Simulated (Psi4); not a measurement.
# triplet GeF2: levels of theory compared

Aim: a comparison of 3 runs (U-wB97X-V/def2-TZVPP, UDSD-PBEP86/def2-TZVPP, UMP3/def2-TZVPP) of triplet GeF2. 

Program for the calculation: Psi4 1.11.

**Experimental background.**

Gas-phase and matrix data for the germanium difluoride molecule, GeF₂

All values here are compiled in reference works and describe the single GeF₂ molecule, not the solid difluoride. The structure is the best established part. Microwave spectroscopy of the gas gives an equilibrium Ge–F bond length of 1.7321 Å [3] and an equilibrium F–Ge–F angle of 97.17° [3] or 97.15° [4]. Being equilibrium parameters, they can be set directly beside a computed energy minimum. The electric dipole moment of the gas-phase molecule is 2.61 D [2].

The electronic origin T₀₀ of the lowest-lying ³B₁ state, measured from the ¹A₁ ground state by electronic spectroscopy of the gas, is 30582.7 cm⁻¹ [5]. It connects the vibrational ground levels of the two states and is neither a vertical excitation energy nor a difference between potential minima.

For the molecule held in a matrix, two sets of stretching wavenumbers are compiled. One places the symmetric stretch ν₁ at 692 cm⁻¹ and the antisymmetric stretch ν₃ at 663 cm⁻¹ [6]; the other has 685 and 655 cm⁻¹ [7]. The sets differ by 7 to 8 cm⁻¹, but in both the symmetric stretch is the higher of the two. The bend ν₂ is given as 263 cm⁻¹ [7], a value that may come from gas-phase work rather than from a matrix. Anharmonicity lowers the observed stretching fundamentals by roughly 1% relative to computed harmonic wavenumbers.

The enthalpy of formation of the gas from the elements at 298 K is −574 ± 20 kJ/mol [1]. An uncertainty of that size, about 0.2 eV per molecule, allows only a coarse check on computed energies.

Sources

[1] a printed reference work, on enthalpies of formation of free radicals
[2] a printed reference work, on electric dipole moments of small molecules
[3] a printed reference work, on gas-phase molecular structures, bond lengths and angles
[4] a printed reference work, on gas-phase structures of small inorganic molecules
[5] a printed reference work, on spectroscopy of triatomic heavy carbene analogs
[6] a printed reference work, on vibrational frequencies of triatomic metal halide molecules
[7] a printed reference work, on vibrational frequencies of triatomic metal halides

This is context; the session makes no direct comparison.

## 1. The structure to begin with

GeF2: 3 atoms, total charge 0, spin state triplet. SMILES of the parent species: `[F][Ge][F]`. Geometry: relaxed at PBE0-D4/def2-TZVP. That shape belongs to the parent species and isn't relaxed for this state.

Bond lengths: F1–Ge2 1.745 Å, Ge2–F3 1.745 Å. Angles: F1–Ge2–F3 97.2°.

## 2. A single-point energy at U-wB97X-V/def2-TZVPP (run 1)

The input, input.json:

```json
{
 "schema_name": "qcschema_input",
 "schema_version": 1,
 "molecule": {
  "schema_name": "qcschema_molecule",
  "schema_version": 2,
  "symbols": ["F", "Ge", "F"],
  "geometry": [-1.27726589, -2.08210024, -0.94013875, 1.2047004, -0.55784715, 0.60509031, 0.05215644, 2.51730417, 0.31010406],
  "molecular_charge": 0,
  "molecular_multiplicity": 3,
  "fix_symmetry": "c1",
  "fix_com": true,
  "fix_orientation": true
 },
 "driver": "energy",
 "model": {
  "method": "wb97x-v",
  "basis": "def2-TZVPP"
 },
 "keywords": {
  "reference": "uks",
  "puream": true,
  "e_convergence": 1e-09,
  "d_convergence": 1e-08,
  "scf_type": "pk",
  "dft_radial_points": 99,
  "dft_spherical_points": 590,
  "maxiter": 200
 }
}
```

On the command line:

```
$ psi4 --qcschema input.json -n 1 --memory 1600MB
```

stdout:

```text
[...]
  Running in c1 symmetry.
[...]
  Nuclear repulsion =  191.062717756746281
[...]
  Multiplicity = 3
[...]
  Nalpha       = 26
  Nbeta        = 24
[...]
    Number of basis functions: 110
[...]
   @UKS iter   1: -2275.17432050313528   -2.60086e+00   2.64176e-02 DIIS/ADIIS
[...]
   @UKS iter  14: -2276.46066931149744   -3.18323e-12   3.35581e-09 DIIS
[...]
   @S^2 Observed:                2.004046874E+00
[...]
  @UKS Final Energy: -2276.46066931149744
   => Energetics <=
    Nuclear Repulsion Energy =            191.0627177567462809
    One-Electron Energy =               -3553.2781634524144465
    Two-Electron Energy =                1162.4063197033872257
    DFT Exchange-Correlation Energy =     -76.8616918087095229
    Empirical Dispersion Energy =           0.0000000000000000
    VV10 Nonlocal Energy =                  0.2101484894934856
    Total Energy =                      -2276.4606693114974405
[...]
 Multipole Moments:
 ------------------------------------------------------------------------------------
     Multipole            Electronic (a.u.)      Nuclear  (a.u.)        Total (a.u.)
 ------------------------------------------------------------------------------------
 L = 1.  Multiply by 2.5417464519 to convert [e a0] to [Debye]
 Dipole X            :        -26.6471933           27.5244277            0.8772344
 Dipole Y            :         13.5598831          -13.9342734           -0.3743903
 Dipole Z            :        -13.2484256           13.6925777            0.4441521
 Magnitude           :                                                    1.0521309
[...]
```

The result, in JSON:

```text
{
 "driver": "energy",
 "model": {
  "method": "wb97x-v",
  "basis": "def2-TZVPP"
 },
 "success": true,
 "return_result": -2276.4606693114974,
 "properties": {
  "calcinfo_nbasis": 110,
  "calcinfo_nmo": 110,
  "calcinfo_nalpha": 26,
  "calcinfo_nbeta": 24,
  "calcinfo_natom": 3,
  "nuclear_repulsion_energy": 191.06271775674628,
  "return_energy": -2276.4606693114974,
  "scf_one_electron_energy": -3553.2781634524144,
  "scf_two_electron_energy": 1162.4063197033872,
  "scf_vv10_energy": 0.2101484894934856,
  "scf_xc_energy": -76.86169180870952,
  "scf_dipole_moment": [0.8772344478352672, -0.3743902956703806, 0.4441520665174661],
  "scf_total_energy": -2276.4606693114974,
  "scf_iterations": 14
 }
}
```

It took 59 s on 1 thread of Intel Xeon Platinum 8259CL at 2.50GHz (Skylake/Cascade Lake), shared host; peak memory 0.69 GiB.

## 3. A single-point energy at UDSD-PBEP86/def2-TZVPP (density fitting for correlation) (run 2)

The input, f2ge.xyz:

```xyz
3
F2Ge
F     -0.675900    -1.101800    -0.497500
Ge     0.637500    -0.295200     0.320200
F      0.027600     1.332100     0.164100
```

The input, job.py:

```python
import psi4

psi4.set_memory('1600 MB')
psi4.set_num_threads(1)
psi4.core.set_output_file('psi4.out', False)

with open('f2ge.xyz') as f:
    atoms = ''.join(f.readlines()[2:])
geom = psi4.geometry('0 3\n' + atoms + 'symmetry c1')

options = {'basis': 'def2-TZVPP', 'reference': 'uks', 'puream': True, 'e_convergence': 1e-09, 'd_convergence': 1e-08, 'scf_type': 'pk', 'dft_radial_points': 99, 'dft_spherical_points': 590, 'num_frozen_docc': 11, 'maxiter': 200}
psi4.set_options(options)

e_tot, wfn = psi4.energy("dsd-pbep86", return_wfn=True)
print(f'dsd-pbep86 energy: {e_tot:.10f} Eh')
for k, v in sorted(psi4.core.scalar_variables().items()):
    print(f'{k:45s} {v:18.10f}')
```

On the command line:

```
$ python job.py
```

psi4.out:

```text
[...]
  Running in c1 symmetry.
[...]
  Nuclear repulsion =  191.062717603408373
[...]
  Multiplicity = 3
[...]
  Nalpha       = 26
  Nbeta        = 24
[...]
    Number of basis functions: 110
[...]
   @UKS iter   1: -2274.22066045258953   -3.23001e+00   2.45077e-02 ADIIS/DIIS
[...]
   @UKS iter  14: -2275.30182727956071   -1.27329e-11   5.75055e-09 DIIS
[...]
   @S^2 Observed:                2.005847842E+00
[...]
  @UKS Final Energy: -2275.30182727956071
   => Energetics <=
    Nuclear Repulsion Energy =            191.0627176034083732
    One-Electron Energy =               -3553.9951095283240647
    Two-Electron Energy =                1115.9876868184808245
    DFT Exchange-Correlation Energy =     -28.3571221731263066
    Empirical Dispersion Energy =           0.0000000000000000
    VV10 Nonlocal Energy =                  0.0000000000000000
    Total Energy =                      -2275.3018272795607118
[...]
 Multipole Moments:
 ------------------------------------------------------------------------------------
     Multipole            Electronic (a.u.)      Nuclear  (a.u.)        Total (a.u.)
 ------------------------------------------------------------------------------------
 L = 1.  Multiply by 2.5417464519 to convert [e a0] to [Debye]
 Dipole X            :          3.2426453           -2.0857990            1.1568462
 Dipole Y            :         -1.2412760            0.7983941           -0.4428819
 Dipole Z            :          0.0000000            0.0000000            0.0000000
 Magnitude           :                                                    1.2387242
[...]
```

On the terminal:

```text
dsd-pbep86 energy: -2275.6649092982 Eh
CURRENT ENERGY                                  -2275.6649092982
CURRENT REFERENCE ENERGY                        -2275.3018272796
DD SOLVATION ENERGY                                 0.0000000000
DFT FUNCTIONAL TOTAL ENERGY                     -2275.3018272796
DFT TOTAL ENERGY                                -2275.6649092982
DFT VV10 ENERGY                                     0.0000000000
DFT XC ENERGY                                     -28.3571221731
DOUBLE-HYBRID CORRECTION ENERGY                    -0.3630820187
DSD-PBEP86 DOUBLE-HYBRID CORRECTION ENERGY         -0.3630820187
DSD-PBEP86 TOTAL ENERGY                         -2275.6649092982
GRID ELECTRONS ALPHA                               26.0000003856
GRID ELECTRONS BETA                                24.0000003590
GRID ELECTRONS TOTAL                               50.0000007446
NUCLEAR REPULSION ENERGY                          191.0627176034
ONE-ELECTRON ENERGY                             -3553.9951095283
PCM POLARIZATION ENERGY                             0.0000000000
PE ENERGY                                           0.0000000000
SCF ITERATION ENERGY                            -2275.3018272796
SCF ITERATIONS                                     14.0000000000
SCF TOTAL ENERGY                                -2275.3018272796
TWO-ELECTRON ENERGY                              1115.9876868185
XC GRID RADIAL POINTS                              99.0000000000
XC GRID SPHERICAL POINTS                          590.0000000000
XC GRID TOTAL POINTS                           167328.0000000000
```

Run time: 22 s. Hardware: 1 thread of Intel Xeon Platinum 8259CL at 2.50GHz (Skylake/Cascade Lake), shared host; peak memory 0.55 GiB.

## 4. The energy at UMP3/def2-TZVPP (run 3)

The input, calc.in:

```
memory 1.6 GB

molecule geom {
  0 3
  F     -0.675900    -1.101800    -0.497500
  Ge     0.637500    -0.295200     0.320200
  F      0.027600     1.332100     0.164100
  symmetry c1
  no_reorient
  no_com
}

set {
  basis           def2-TZVPP
  reference       uhf
  puream          true
  e_convergence   1e-09
  d_convergence   1e-08
  scf_type        pk
  num_frozen_docc 11
  maxiter         200
  mp_type         conv
}

energy('mp3')
```

On the command line:

```
$ psi4 -n 1 calc.in calc.out
```

calc.out:

```text
[...]
  Running in c1 symmetry.
[...]
  Nuclear repulsion =  191.062717603408316
[...]
  Multiplicity = 3
[...]
  Nalpha       = 26
  Nbeta        = 24
[...]
    Number of basis functions: 110
[...]
   @UHF iter   1: -2273.33114696842131   -3.75357e+00   2.33682e-02 DIIS/ADIIS
[...]
   @UHF iter  15: -2274.31145251875205   -2.72848e-12   3.41562e-09 DIIS
[...]
   @S^2 Observed:                2.006149914E+00
[...]
  @UHF Final Energy: -2274.31145251875205
   => Energetics <=
    Nuclear Repulsion Energy =            191.0627176034083163
    One-Electron Energy =               -3554.2163584624072428
    Two-Electron Energy =                1088.8421883402472758
    Total Energy =                      -2274.3114525187520485
  UHF NO Occupations:
  HONO-2 :   24  A 1.9985945
  HONO-1 :   25  A 1.0000000
[...]
 Multipole Moments:
 ------------------------------------------------------------------------------------
     Multipole            Electronic (a.u.)      Nuclear  (a.u.)        Total (a.u.)
 ------------------------------------------------------------------------------------
 L = 1.  Multiply by 2.5417464519 to convert [e a0] to [Debye]
 Dipole X            :        -26.4116252           27.5244279            1.1128027
 Dipole Y            :         13.4593520          -13.9342735           -0.4749216
 Dipole Z            :        -13.1291544           13.6925776            0.5634231
 Magnitude           :                                                    1.3346632
[...]
	SCS-MP2 Total Energy (a.u.)        : -2274.97732078161971
	SOS-MP2 Total Energy (a.u.)        : -2274.95988720785635
[...]
	SOS-PI-MP2 Total Energy (a.u.)     : -2275.00976679932592
[...]
	MP2 Total Energy (a.u.)            : -2275.01218792914642
[...]
	SCS-MP3 Total Energy (a.u.)        : -2274.97264976185897
[...]
	MP3 Total Energy (a.u.)            : -2274.99350385010302
[...]
```

Wall time 40 s (1 thread of Intel Xeon Platinum 8259CL at 2.50GHz (Skylake/Cascade Lake), shared host); peak memory 1.1 GiB.

## 5. All runs side by side

| run | level | frozen core orbitals | fitting correlation | energy (Eh) | HOMO energy (eV) | LUMO energy (eV) | ⟨S²⟩ | wall time |
| --- | --- | --- | --- | --- | --- | --- | --- | --- |
| 1 | U-wB97X-V/def2-TZVPP | 0 | – | -2276.460669 | -7.61 | -4.28 | 2.004 | 59 s |
| 2 | UDSD-PBEP86/def2-TZVPP (density fitting for correlation) | 11 | density fitting | -2275.664909 | -7.57 | -3.85 | 2.006 | 22 s |
| 3 | UMP3/def2-TZVPP | 11 | none | -2274.993504 | -8.71 | -1.92 | 2.006 | 40 s |

## 6. Results

| quantity | value |
| --- | --- |
| run 3: total energy | -2274.99350 Eh |
| run 3: HOMO energy (Hartree–Fock orbitals) (highest over α and β) | -8.71 eV |
| run 3: LUMO energy (Hartree–Fock orbitals) (lowest over α and β) | -1.92 eV |
| run 3: correlation energy (11 core orbitals frozen) | -682.1 mEh |
| run 3: ⟨S²⟩ of the reference determinant | 2.006 |

What this shows: Totals of different functionals can't be ranked against each other. All runs together took 2 min, the longest 59 s.
